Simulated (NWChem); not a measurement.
# CsI (SMILES [I][Cs]) at 5 levels

We compute a comparison of 5 runs (PBE/def2-TZVP, wB97X/def2-SVP, r2SCAN/def2-TZVP, MP2/3-21G, CCSD(T)/def2-TZVP) of CsI. 

The calculation is run with NWChem 7.3.0.

**Experimental background.**

Measured properties of the gas-phase CsI molecule

Q: How long is the bond?
A: The equilibrium Cs–I distance is compiled as 331.5 pm [2] and as 6.2645 a₀ [1], which are the same length in different units. The compiled rotational constant, 0.0236 cm⁻¹ [4], is consistent with it.

Q: How much energy does it take to separate the molecule into neutral atoms?
A: The compiled well depth De is 343 kJ/mol [2]. An older atomization energy from thermochemistry, 75 kcal/mol [3], is about 30 kJ/mol smaller, and later work gives somewhat higher values than this. Spin-orbit coupling lowers the ground state of atomic iodine, so a calculation that omits it overestimates the energy by about 30 kJ/mol.

Q: How much does it take to separate it into ions?
A: For Cs⁺ + I⁻, De is compiled as 0.1561 hartree [1], an old value a few percent below modern data. Both ions have closed shells, so the iodine-atom correction does not apply here.

Q: What is the stretching frequency?
A: It is compiled as a fundamental at 119.20 cm⁻¹ [2]. The number matches the usual harmonic constant; anharmonicity puts the true fundamental about 0.5 cm⁻¹ lower.

Q: How large is the dipole moment?
A: The compiled value is 40.4 × 10⁻³⁰ C m [2]. It is an older one, and later measurements give about 39 × 10⁻³⁰ C m.

Sources

[1] a printed reference work, on semiempirical potential curves for alkali halide diatomics
[2] a printed reference work, on ionic bonding in gas-phase alkali halide molecules
[3] a printed reference work, on bond energies and atomization of binary compounds
[4] a printed reference work, on rotational energy levels and spectroscopy of linear molecules

The runs below aren't set against these values.

## Step 1: The structure to begin with

CsI has 2 atoms, charge 0, and is taken as a singlet. SMILES: `[I][Cs]`. Geometry: the measured bond length.

Bond lengths: I1–Cs2 3.315 Å.

## Step 2: Energy and gradient at PBE/def2-TZVP (core potential) (run 1)

test.nw reads:

```
start test
memory stack 880 mb heap 220 mb global 1100 mb
geometry units angstrom noautosym nocenter noautoz
  I        0.000000       0.000000       0.000000
  Cs       0.000000       0.000000       3.315192
end
basis "ao basis" spherical bse
  I library def2-TZVP
  Cs library def2-TZVP
end
ecp bse
  I library def2-TZVP
  Cs library def2-TZVP
end
dft
  xc xpbe96 cpbe96
  grid xfine
  convergence energy 1e-08
  iterations 100
  mulliken
  print low
end
task dft gradient
```

On the command line:

```bash
$ nwchem test.nw > test.out
```

Standard output:

```text
[...]
 d= 0,ls=0.0,diis     1   -317.9066726356 -3.54D+02  2.32D-02  2.20D-01     1.4
[...]
 d= 0,ls=0.0,diis     8   -317.9424009838  8.71D-09  6.82D-06  1.46D-07     8.2
         Total DFT energy =     -317.942400983773
      One electron energy =     -625.384800034001
           Coulomb energy =      296.991956107717
    Exchange-Corr. energy =      -25.464484767537
 Nuclear repulsion energy =       35.914927710049
[...]
      Total Density - Mulliken Population Analysis
     ---------------------------------------------
    Atom       Charge   Shell Charges
 -----------   ------   -------------------------------------------------------
    1 I   25    25.71   0.19 -0.79  1.63  0.98  1.15  0.82 -0.49  6.44  1.42  2.77  1.57  9.16  0.82  0.03  0.00  0.00
    2 Cs   9     8.29  -0.33  1.66  0.68  0.08 -0.01  5.40  0.58  0.03  0.07  0.12  0.02
[...]
                         DFT ENERGY GRADIENTS
    atom               coordinates                        gradient
                 x          y          z           x          y          z
   1 I       0.000000   0.000000   0.000000    0.000000  -0.000000   0.001450
   2 Cs      0.000000   0.000000   6.264804   -0.000000   0.000000  -0.001450
 Task  times  cpu:       11.2s     wall:       11.2s
 Total times  cpu:       11.2s     wall:       11.2s
```

It took 12 s on 1 thread of AMD EPYC 9R45 (Zen 5), shared host; peak memory 0.14 GiB.

## Step 3: Energy and forces at wB97X/def2-SVP (core potential) (run 2)

run.py reads:

```python
from ase import Atoms
from ase.calculators.nwchem import NWChem

mol = Atoms(['I', 'Cs'], positions=[
    [0.000000, 0.000000, 0.000000],
    [0.000000, 0.000000, 3.315192],
])

calc = NWChem(
    label='csi',
    theory='dft',
    memory='2200 mb',
    basis='def2-SVP',
    basispar='spherical bse',
    dft={'xc': 'wb97x', 'mult': '1', 'grid': 'xfine', 'convergence': 'energy 1e-08', 'iterations': '100', 'mulliken': None},
    **{'ecp bse': {'I library': 'def2-SVP', 'Cs library': 'def2-SVP'}},
)
mol.calc = calc

forces = mol.get_forces()
print(f"energy = {mol.get_potential_energy():.6f} eV")
print("forces (eV/A):")
for s, f in zip(mol.symbols, forces):
    print(f"{s:2s} {f[0]:10.5f} {f[1]:10.5f} {f[2]:10.5f}")
print("dipole (e A):", mol.get_dipole_moment().round(4))
```

On the command line:

```bash
$ export ASE_NWCHEM_COMMAND="nwchem PREFIX.nwi > PREFIX.nwo"
$ python run.py
```

Standard output:

```text
energy = -8653.023829 eV
forces (eV/A):
I    -0.00000    0.00000   -0.35589
Cs    0.00000   -0.00000    0.35589
dipole (e A): [0.    0.    2.491]
```

The calculator wrote csi.nwi:

```
title "csi"

permanent_dir csi

scratch_dir csi

start csi

geometry units angstrom nocenter noautosym noautoz
  I  0.0000000000000000e+00 0.0000000000000000e+00 0.0000000000000000e+00
  Cs 0.0000000000000000e+00 0.0000000000000000e+00 3.3151920000000001e+00
end

memory 2200 mb

basis spherical bse noprint
   * library def2-SVP
end

dft
  xc wb97x
  mult 1
  grid xfine
  convergence energy 1e-08
  iterations 100
  mulliken
end
ecp bse
  I library def2-SVP
  Cs library def2-SVP
end

task dft gradient
```

csi.nwo:

```text
Northwest Computational Chemistry Package (NWChem) 7.3.0
             --------------------------------------------------------

           Job information
           ---------------

    nwchem branch   = 7.3.0
    use scalapack   = T
    input           = csi.nwi
    prefix          = csi.
    data base       = csi/csi.db
    status          = startup
    nproc           =        1

           Memory information
           ------------------

[... 5 lines left out ...]
    hardfail = no
[... 76 lines left out ...]
  convergence criterion.
[... 47 lines left out ...]
          Spatial weights used:  Erf1
[... 32 lines left out ...]
 1-e energy   =    -621.760446
[... 42 lines left out ...]
           Coulomb energy =      297.345552865987
[... 415 lines left out ...]
          Convergence on density requested:  1.00D-05
[... 32 lines left out ...]
          total energy or number of iterations.
[... 39 lines left out ...]
                 ----------------------------------------
                 |  Time  |  1-e(secs)   |  2-e(secs)   |
                 ----------------------------------------
                 |  CPU   |       0.01   |       1.44   |
                 ----------------------------------------
                 |  WALL  |       0.01   |       1.44   |
                 ----------------------------------------

 Task  times  cpu:       10.6s     wall:       10.6s
 Total times  cpu:       10.6s     wall:       10.6s
```

Wall time 12 s (1 thread of AMD EPYC 9R45 (Zen 5), shared host); peak memory 0.14 GiB.

Runs 3 to 4 aren't shown in full; the table further down has their settings and results.

## Step 4: The energy at CCSD(T)/def2-TZVP (core potential) (run 5)

calc.nw reads:

```
start calc
memory 2200 mb

geometry noautosym nocenter noautoz
  I     0.000000    0.000000    0.000000
  Cs    0.000000    0.000000    3.315192
end

basis spherical bse
  * library def2-TZVP
end

ecp bse
  I library def2-TZVP
  Cs library def2-TZVP
end

scf
  thresh 1e-08
  maxiter 80
end

ccsd
  freeze core 4
  maxiter 60
end

task ccsd(t) energy
```

On the command line:

```bash
$ nwchem calc.nw > calc.out
```

Standard output:

```text
[...]
  functions       =    79
[...]
  wavefunction    = RHF
[...]
         Total SCF energy =   -316.614012598869
      One-electron energy =   -625.429549135213
      Two-electron energy =    272.900608826296
 Nuclear repulsion energy =     35.914927710049
        Time for solution =      8.9s
[...]
 Total MP2 energy:           -317.215794007752322
[...]
             energy      energy      error      ampl     ampl      Block
                                                time     time      time
[...]
 Total CCSD energy:           -317.192989158104126
[...]
 Total CCSD+T(CCSD) energy:           -317.203945655918005
[...]
 Total CCSD(T) energy:                -317.203717236328089
[...]
```

Run time: 68 s. Hardware: 1 thread of AMD EPYC 9R45 (Zen 5), shared host; peak memory 0.24 GiB.

## Step 5: Overview of the runs

| run | level | core potential | integration grid | energy (Eh) | largest force (eV/Å) | wall time |
| --- | --- | --- | --- | --- | --- | --- |
| 1 | PBE/def2-TZVP (core potential) | def2-TZVP | xfine | -317.942401 | 0.075 | 12 s |
| 2 | wB97X/def2-SVP (core potential) | def2-SVP | xfine | -317.992763 | 0.356 | 12 s |
| 3 | r2SCAN/def2-TZVP (core potential) | def2-TZVP | xfine | -318.078744 | 0.135 | 13 s |
| 4 | MP2/3-21G | – | – | -14417.503372 | 1.305 | 10 s |
| 5 | CCSD(T)/def2-TZVP (core potential) | def2-TZVP | – | -317.203717 | – | 68 s |

## Step 6: What came out

```
                                          quantity          value
                               run 5: total energy  -317.20372 Eh
        run 5: HOMO energy (Hartree–Fock orbitals)       -7.65 eV
        run 5: LUMO energy (Hartree–Fock orbitals)       -0.29 eV
      run 5: HOMO–LUMO gap (Hartree–Fock orbitals)        7.37 eV
run 5: correlation energy (4 core orbitals frozen)     -589.7 mEh
                             run 5: (T) correction     -10.73 mEh
```

Over runs 2, 3, 4 the dipole moment (its size) runs from 11.55 D (r2SCAN/def2-TZVP) to 14.89 D (MP2/3-21G). The two ends differ in method and basis and core potential. Totals of different functionals can't be ranked against each other. Some runs of one species differ in core potentials or relativity; totals across that change don't compare. In run 4 relativity is left out where basis or elements ask for it. All runs together took 1.9 min, the longest 68 s.
